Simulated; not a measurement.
**P₂: small, medium and large basis sets**

How large a basis does P₂ need? Two functionals and correlated methods are run in growing sets.

Computed with an electronic-structure code, Gaussian basis. Level: one geometry, several basis sets.

Plan: PBE0-D4/def2-SVP; ωB97M-V/def2-SVP; PBE0-D4/def2-QZVPP; ωB97M-V/def2-QZVPP; CCSD(T)/cc-pV(D+d)Z; CCSD(T)/cc-pV(T+d)Z; CCSD(T)/cc-pV(Q+d)Z; the functionals' def2-TZVPP values are taken from earlier runs.

## Step 1: The relaxed structure

All runs share one geometry, relaxed beforehand with PBE0-D4 in a triple-zeta def2 set.

2 atoms, charge 0, spin multiplicity 1.

Atoms are counted from 1 here; the program's logs count them from 0.

Bond lengths: P1–P2 1.882 Å.

Coordinates:

```mol
P2
  3D, bonds by distance, orders not assigned

  2  1  0  0  0  0  0  0  0  0999 V2000
   -0.0000    0.0000    0.9408 P   0  0
    0.0000   -0.0000   -0.9408 P   0  0
  1  2  8  0
M  END
```

## Step 2: PBE0-D4 in def2-SVP

File in.yaml:

```yaml
crystal:
  periodic: [false, false, false]
  atoms:
    - {symbol: P, position_ang: [-0.000000, 0.000000, 0.940842]}
    - {symbol: P, position_ang: [0.000000, -0.000000, -0.940842]}
basis:
  gaussian: {orbitals: def2-SVP}
hamiltonian: {xc: pbe0, dispersion: d4}
output: {orbitals: {seedname: orbitals}}
```

Run with:

```bash
$ dft run in.yaml --threads 2 --pin off --events-out ev --progress --plain --max-ram 32768MiB --backend cpu
```

Further steps of the session: ωB97M-V in def2-SVP; PBE0-D4 in def2-QZVPP; ωB97M-V in def2-QZVPP; CCSD(T) in cc-pV(D+d)Z; CCSD(T) in cc-pV(T+d)Z; CCSD(T) in cc-pV(Q+d)Z.

Before running them: what should the planned runs give, taken together? Wanted: MP2 correlation recovered, cc-pV(D+d)Z; MP2 correlation recovered, cc-pV(T+d)Z; MP2 correlation recovered, cc-pV(Q+d)Z; CCSD(T) limit from def2 sets; PBE0-D4: double and triple zeta above quadruple; ωB97M-V: double and triple zeta above quadruple.

The runs gave:

| quantity | value |
| --- | --- |
| MP2 correlation recovered, cc-pV(D+d)Z | 72.3 % |
| MP2 correlation recovered, cc-pV(T+d)Z | 88.9 % |
| MP2 correlation recovered, cc-pV(Q+d)Z | 95.4 % |
| CCSD(T) limit from def2 sets (earlier runs) less the limit of this series | -104 meV |
| PBE0-D4: double and triple zeta above quadruple | 6.92, 0.59 eV |
| ωB97M-V: double and triple zeta above quadruple | 6.87, 0.56 eV |

In words: For PBE0-D4 the step from double to triple zeta gains 6.34 eV and the next only 0.59 eV. Correlation climbs from 72 % (cc-pV(D+d)Z) to 95 % (cc-pV(Q+d)Z) of the limit; Hartree-Fock is 0.048 eV from its own by then. A limit from the def2 sets, made apart, differs by 104 meV, a least measure of the doubt on such a limit. These are total energies; as a rule much of such shifts cancels in differences, which this series doesn't test.

**Sources of the measured values.**

Diphosphorus, P₂: measured properties of the free molecule

All the values here are for P₂ in the gas and are taken from reference works.

Spectroscopy gives the geometry and the vibration of the molecule in its electronic ground state, X ¹Σg⁺. Ultraviolet spectroscopy puts the equilibrium P–P distance at 1.8931 Å [8]. Other compiled equilibrium distances are 1.8939 Å [5] and 1.89 Å [7], so the two more closely quoted lengths differ by 0.0008 Å. The harmonic vibrational constant ωₑ is given as 780.89 cm⁻¹ [5] and 780.8 cm⁻¹ [7]. Both are harmonic constants, to be compared with a calculated harmonic frequency; the observed fundamental lies a few cm⁻¹ lower because the bond is anharmonic.

Ionisation of the neutral molecule requires 10.53 eV [9] or 10.56 eV [7], a difference of 0.03 eV.

For dissociation into two phosphorus atoms, the energy D₀ of the ground state is 5.031 eV [5]. A second compilation gives a dissociation energy of 5.03 eV [6], and a third gives a P–P bond energy of 117 kcal/mol [4], or about 5.1 eV. D₀ is counted from the lowest vibrational level, so the well depth from a static calculation has to be reduced by the zero-point energy, about 0.05 eV, before the two are compared.

Thermochemical data give the enthalpy of formation of the gas from white phosphorus. The compiled values are 144.0 ± 2 kJ/mol at 298.15 K [3] and 143.65 ± 2.1 kJ/mol [1], which agree well within their uncertainties. An older value, 33.82 kcal/mol at 298.15 K [2], is lower by roughly 2 kJ/mol. White phosphorus is not the most stable form of the element, and a calculation that takes black phosphorus as its reference should give a larger enthalpy of formation.

Sources

[1] a printed reference work, on standard thermodynamic properties of minerals and elements
[2] a printed reference work, on heats and free energies of formation of compounds
[3] a printed reference work, on standard thermochemical values of elements and compounds
[4] a printed reference work, on lone pairs, electronegativity and diatomic bond energies
[5] a printed reference work, on spectroscopic constants of diatomic molecules
[6] a printed reference work, on electron affinities and diatomic molecule dissociation energies
[7] a printed reference work, on atomic polarizabilities and spectroscopic constants of diatomic molecules
[8] a printed reference work, on gas-phase molecular structures of inorganic molecules
[9] a printed reference work, on ionic radii, ionisation potentials and electron affinities

Time and hardware: 9 of the runs behind this (inputs of 2 atoms) took 0.3 to 3.3 s of wall time each (median 0.96 s), on 2 threads of AMD EPYC 7R13. Among them: PBE0-D4/def2-SVP single point, 0.3 s; PBE0-D4/def2-TZVPP single point, 0.51 s; wB97M-V/def2-SVP single point, 0.75 s; PBE0-D4/def2-QZVPP single point, 0.96 s; wB97M-V/def2-TZVPP single point, 1.5 s; CCSD(T)/cc-pV(Q+d)Z single point, 3.3 s. The times give a sense of scale, and aren't a controlled comparison. The hosts were shared with other jobs. The program was a development build.
